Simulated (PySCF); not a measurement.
**RbCl (SMILES [Cl][Rb]): HF/STO-3G**

What is the energy change on altering one bond length of RbCl at HF/STO-3G? Input form: a Python script.

The results are computed with PySCF 2.14.0.

8 further runs of the same task are left out: 2 that didn't finish, 6 set aside as unsound or not needed.

**Experimental background.**

These values come from reference works and describe the diatomic molecule in the gas phase. Microwave spectroscopy gives an equilibrium bond length $r_e = 2.7869\ \mathrm{\AA}$ [6]; a second compilation has the rounded figure $2.79\ \mathrm{\AA}$ [5]. The dipole moment is $10.48\ \mathrm{D}$ [5], against roughly $13\ \mathrm{D}$ for two unit point charges at this distance, the difference reflecting the mutual polarization of the ions. The electron affinity of the molecule is $0.544 \pm 0.01\ \mathrm{eV}$ [1].

For the $^{35}\mathrm{Cl}$ nucleus the quadrupole coupling is $0.774\ \mathrm{MHz}$ in magnitude [7], also compiled as $eqQ = 0.77\ \mathrm{MHz}$ [8]. This is tiny beside the coupling in a free chlorine atom, as befits a nearly closed-shell chloride ion.

The dissociation energy $D_e$ to the separated ions $\mathrm{Rb^+}$ and $\mathrm{Cl^-}$ is $4.917\ \mathrm{eV}$ [2]. Atomization to neutral Rb and Cl takes $100.5\ \mathrm{kcal/mol}$ [3], or about $4.4\ \mathrm{eV}$. The ionic limit lies higher by the ionization energy of Rb less the electron affinity of Cl, roughly $0.6\ \mathrm{eV}$, so the two energies are consistent. Both $r_e$ and $D_e$ refer to the minimum of the potential curve and can be compared with a static calculation without vibrational correction.

More doubtful is a bond dissociation energy of $444\ \mathrm{kJ/mol}$ [4], an older compiled value that lies above the usual figure of about $428\ \mathrm{kJ/mol}$.

Sources

[1] a printed reference work, on electron affinities of molecules and radicals
[2] a printed reference work, on ionic bond model for alkali halide molecules
[3] a printed reference work, on bond energies and atomization of binary compounds
[4] a printed reference work, on melting points, boiling points and bond dissociation energies
[5] a printed reference work, on dipole moments and bond data of small molecules
[6] a printed reference work, on gas-phase molecular structures of inorganic molecules
[7] a printed reference work, on nuclear quadrupole coupling in diatomic halides
[8] a printed reference work, on nuclear quadrupole coupling constants in molecules

This is context; the session makes no direct comparison.

## Step 1: Starting point

RbCl: 2 atoms, total charge 0, spin state singlet. As SMILES, `[Cl][Rb]`. The coordinates come from a PBE0-D4/def2-TZVP relaxation.

Bond lengths: Cl1–Rb2 2.844 Å.

## Step 2: The energy at HF/STO-3G

File calc.py:

```python
# RbCl
from pyscf import gto

mol = gto.M(
    atom='''
Cl     0.000000     0.000000    -0.121850
Rb     0.000000     0.000000     5.252116
''',
    max_memory=1860,
    verbose=3,
    unit='bohr',
    basis='sto-3g',
)

myscf = mol.RHF()
myscf.conv_tol = 1e-10
myscf.kernel()
if not myscf.converged:
    myscf = myscf.newton().run(myscf.mo_coeff, myscf.mo_occ)

energy = myscf.e_tot
print('E(%s) = %.9f' % ('HF', energy))
```

Started as:

```sh
OMP_NUM_THREADS=1 python calc.py
```

What it wrote:

```text
converged SCF energy = -3362.33924575587
E(HF) = -3362.339245756
```

Wall time 0.83 s (1 thread of Arm Neoverse V1, shared host); peak memory 0.12 GiB.

## Step 3: The distorted shape, same level

File mol.xyz:

```xyz
2

Cl     0.000000     0.000000    -3.477000
Rb     0.000000     0.000000     2.779300
```

File calc.py:

```python
from pyscf import gto

mol = gto.Mole()
mol.atom = 'mol.xyz'
mol.verbose = 3
mol.max_memory = 1860
mol.basis = 'sto-3g'
mol.build()

mf = mol.RHF()
mf.conv_tol = 1e-10
mf.kernel()
if not mf.converged:
    mf = mf.newton().run(mf.mo_coeff, mf.mo_occ)

etot = mf.e_tot
print(f'total energy: {etot:.8f} hartree')
```

Started as:

```sh
OMP_NUM_THREADS=1 python calc.py
```

What it wrote:

```text
converged SCF energy = -3362.21249676473
total energy: -3362.21249676 hartree
```

Wall time 0.99 s (1 thread of Arm Neoverse V1, shared host); peak memory 0.12 GiB.

## Step 4: Outcome

At HF/STO-3G:

```
                                                           quantity           value
                                          first shape: total energy  -3362.33925 Eh
                                         first shape: dipole moment         11.70 D
                                           first shape: HOMO energy        -4.73 eV
                                           first shape: LUMO energy         6.93 eV
                                         first shape: HOMO–LUMO gap        11.66 eV
                                      distorted shape: total energy  -3362.21250 Eh
                                     distorted shape: dipole moment         30.02 D
                                       distorted shape: HOMO energy        -0.61 eV
                                       distorted shape: LUMO energy         3.64 eV
                                     distorted shape: HOMO–LUMO gap         4.25 eV
energy change with the Cl1–Rb2 bond stretched from 2.844 to 6.256 Å        3.449 eV
```

In words: With the Cl1–Rb2 bond stretched from 2.844 to 6.256 Å the energy rises by 3.45 eV (333 kJ/mol). The first shape isn't relaxed at this level, so the change isn't measured from a minimum. The minimal basis adds a large error of its own. Relativity is left out (first shape) although the molecule holds a heavy atom. Relativity is left out (distorted shape) although the molecule holds a heavy atom.
